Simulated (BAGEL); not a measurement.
# HF/3-21G (density fitting with cc-pvqz-jkfit) run of AlCl3 (aluminium trichloride (monomer))

Aim: the vertical singlet–triplet gap of AlCl3 (aluminium trichloride (monomer)) at HF/3-21G (density fitting with cc-pvqz-jkfit), from 2 runs. 

The calculation is run with BAGEL 1.2.2.

2 further runs of the same task are left out: 2 set aside as unsound or not needed.

**What is known from experiment.**

The AlCl₃ monomer is a planar molecule of D₃h symmetry, in which three equivalent polar Al–Cl bonds surround an aluminium atom that is short of an electron pair and therefore readily forms the chlorine-bridged dimer Al₂Cl₆.

For the length of these bonds, one reference work gives 2.063 Å from gas electron diffraction [5] and another gives 206.8 pm (2.068 Å) [4], a difference of 0.005 Å. The electron-diffraction distance is averaged over thermal vibration and so exceeds the equilibrium distance of a static calculation, by roughly 0.01 Å.

The valence orbitals appear in the gas-phase photoelectron spectrum, for which a reference work lists six bands. The first four, at 12.01, 12.47, 12.73 and 13.33 eV, are assigned to chlorine π orbitals, and the last two, at 14.04 and 15.97 eV, to σ-bonding orbitals [3]. This count matches the symmetry: in D₃h the six chlorine π orbitals form four levels, two of them doubly degenerate, and the three σ-bonding orbitals form two levels, one of them doubly degenerate. The π bands span 1.32 eV, and the two σ bands lie 1.93 eV apart.

The enthalpy of formation of the gaseous monomer from the elements is given in compilations as −584.50 kJ/mol [1] and −583.2 kJ/mol [2], which differ by 1.3 kJ/mol. Both refer to one mole of AlCl₃ units as separate molecules, so the energy released on dimerisation is not included.

Sources

[1] a printed reference work, on thermochemical data of aluminium and boron compounds
[2] a printed reference work, on standard thermodynamic data of inorganic compounds
[3] a printed reference work, on photoelectron spectra of gaseous metal halides and oxides
[4] a printed reference work, on bond lengths and angles of period 3 molecules
[5] a printed reference work, on gas-phase structures of small inorganic molecules

The runs below aren't set against these values.

## (1) The molecule

AlCl3: 4 atoms, total charge 0, spin state singlet. As SMILES, `Cl[Al](Cl)Cl`. The shape is that of a PBE0-D4/def2-TZVP optimisation.

Bond lengths: Cl1–Al2 2.069 Å, Al2–Cl3 2.069 Å, Al2–Cl4 2.069 Å. Angles: Cl1–Al2–Cl3 120.0°, Cl1–Al2–Cl4 120.0°, Cl3–Al2–Cl4 120.0°.

## (2) A single-point energy at HF/3-21G (density fitting with cc-pvqz-jkfit)

File input.json:

```json
{ "bagel" : [

{
  "title" : "molecule",
  "basis" : "3-21g",
  "df_basis" : "cc-pvqz-jkfit",
  "angstrom" : true,
  "geometry" : [
    { "atom" : "Cl", "xyz" : [      -1.135050,      -0.108440,       1.726210 ] },
    { "atom" : "Al", "xyz" : [       0.000010,       0.000000,      -0.000020 ] },
    { "atom" : "Cl", "xyz" : [       1.741960,      -1.104030,      -0.163630 ] },
    { "atom" : "Cl", "xyz" : [      -0.606920,       1.212480,      -1.562570 ] }
  ]
},

{
  "title" : "hf"
},

{
  "title" : "print",
  "file" : "orbitals.molden",
  "orbitals" : true
}

]}
```

The run is started by

```sh
BAGEL_NUM_THREADS=1 BAGEL input.json > input.out
```

Log:

```text
* using 1 threads per process

  ===============================================================
  ===============================================================

  *** Geometry ***

  { "atom" : "Cl", "xyz" : [     -2.144934,     -0.204922,      3.262064 ] },
  { "atom" : "Al", "xyz" : [      0.000019,      0.000000,     -0.000038 ] },
  { "atom" : "Cl", "xyz" : [      3.291827,     -2.086314,     -0.309216 ] },
  { "atom" : "Cl", "xyz" : [     -1.146913,      2.291255,     -2.952829 ] },

  Number of auxiliary basis functions:      592

  Since a DF basis is specified, we compute 2- and 3-index integrals:
    o Being stored without compression. Storage requirement is 0.013 GB

  Number of basis functions:       52
  Number of electrons      :       64

    * METHOD: MOLECULE                             0.37

  *** RHF ***

  === Nuclear Repulsion ===
   297.6239892621

      * DIIS with orbital gradients will be used.

  === RHF iteration (3-21g) ===
      0      -1612.62318972          0.00945614           0.09
      1      -1612.68077413          0.00341639           0.09
      2      -1612.68711682          0.00042556           0.08
      3      -1612.68728532          0.00005158           0.08
      4      -1612.68728771          0.00000858           0.08
      5      -1612.68728779          0.00000212           0.08
      6      -1612.68728779          0.00000027           0.08
      7      -1612.68728779          0.00000004           0.09
      8      -1612.68728779          0.00000001           0.08
    * SCF iteration converged.

    * Permanent dipole moment:
           (   -0.000039,     0.000008,     0.000067) a.u.

    * METHOD: HF                                   0.92

    * METHOD: PRINT                                0.01

  ===============================================================
```

Run time: 1.9 s. Hardware: 1 thread of AMD EPYC 7R43 (Zen 3), shared host; peak memory 0.097 GiB.

## (3) The triplet

File input.json:

```json
{ "bagel": [

{
  "title": "molecule",
  "basis": "3-21g",
  "df_basis": "cc-pvqz-jkfit",
  "angstrom": true,
  "geometry": [
    { "atom": "Cl", "xyz": [   -1.135050,   -0.108440,    1.726210 ] },
    { "atom": "Al", "xyz": [    0.000010,    0.000000,   -0.000020 ] },
    { "atom": "Cl", "xyz": [    1.741960,   -1.104030,   -0.163630 ] },
    { "atom": "Cl", "xyz": [   -0.606920,    1.212480,   -1.562570 ] }
  ]
},
{
  "title": "uhf",
  "nopen": 2
},
{
  "title": "print",
  "file": "orbitals.molden",
  "orbitals": true
}

]}
```

The run is started by

```sh
BAGEL_NUM_THREADS=1 BAGEL input.json > input.out
```

Log:

```text
* using 1 threads per process

  ===============================================================
  ===============================================================

  *** Geometry ***

  { "atom" : "Cl", "xyz" : [     -2.144934,     -0.204922,      3.262064 ] },
  { "atom" : "Al", "xyz" : [      0.000019,      0.000000,     -0.000038 ] },
  { "atom" : "Cl", "xyz" : [      3.291827,     -2.086314,     -0.309216 ] },
  { "atom" : "Cl", "xyz" : [     -1.146913,      2.291255,     -2.952829 ] },

  Number of auxiliary basis functions:      592

  Since a DF basis is specified, we compute 2- and 3-index integrals:
    o Being stored without compression. Storage requirement is 0.013 GB

  Number of basis functions:       52
  Number of electrons      :       64

    * METHOD: MOLECULE                             0.31

  *** Open-shell HF ***

  === Nuclear Repulsion ===
   297.6239892621

      * DIIS with orbital gradients will be used.

  === UHF iteration (3-21g) ===
      0      -1612.36709359          0.01175595           0.15
      1      -1612.39999087          0.00363983           0.14
      2      -1612.40306537          0.00107608           0.15
      3      -1612.40344466          0.00023540           0.15
      4      -1612.40353203          0.00002868           0.15
      5      -1612.40353579          0.00000612           0.16
      6      -1612.40353608          0.00000212           0.15
      7      -1612.40353611          0.00000190           0.13
      8      -1612.40353611          0.00000221           0.16
      9      -1612.40353611          0.00000167           0.15
     10      -1612.40353611          0.00000035           0.16
     11      -1612.40353611          0.00000011           0.16
     12      -1612.40353611          0.00000009           0.15
     13      -1612.40353611          0.00000009           0.14
     14      -1612.40353611          0.00000009           0.14
     15      -1612.40353611          0.00000007           0.15
     16      -1612.40353611          0.00000008           0.14
     17      -1612.40353611          0.00000008           0.15
     18      -1612.40353611          0.00000006           0.16
     19      -1612.40353611          0.00000004           0.15
     20      -1612.40353611          0.00000002           0.16
     21      -1612.40353611          0.00000002           0.15
     22      -1612.40353611          0.00000002           0.15
     23      -1612.40353611          0.00000002           0.15
     24      -1612.40353611          0.00000002           0.15
     25      -1612.40353611          0.00000001           0.14
     26      -1612.40353611          0.00000001           0.15
    * SCF iteration converged.

    * S^2 (UHF) is 2.0243

    * Permanent dipole moment:
           (    0.000091,     0.000086,     0.000004) a.u.

    * METHOD: UHF                                  4.22

    * METHOD: PRINT                                0.01

  ===============================================================
```

It took 5.1 s on 1 thread of AMD EPYC 7R43 (Zen 3), shared host; peak memory 0.099 GiB.

## (4) Summary of results

At HF/3-21G (density fitting with cc-pvqz-jkfit):

| quantity | value |
| --- | --- |
| singlet: total energy | -1612.68729 Eh |
| singlet: dipole moment | 0.00 D |
| singlet: HOMO energy | -13.18 eV |
| singlet: LUMO energy | 0.97 eV |
| singlet: HOMO–LUMO gap | 14.15 eV |
| triplet: total energy | -1612.40354 Eh |
| triplet: dipole moment | 0.00 D |
| triplet: ⟨S²⟩ | 2.024 |
| vertical energy of the triplet above the singlet | 7.721 eV |

In words: At this shape the triplet lies 7.72 eV (178 kcal/mol) above the singlet.
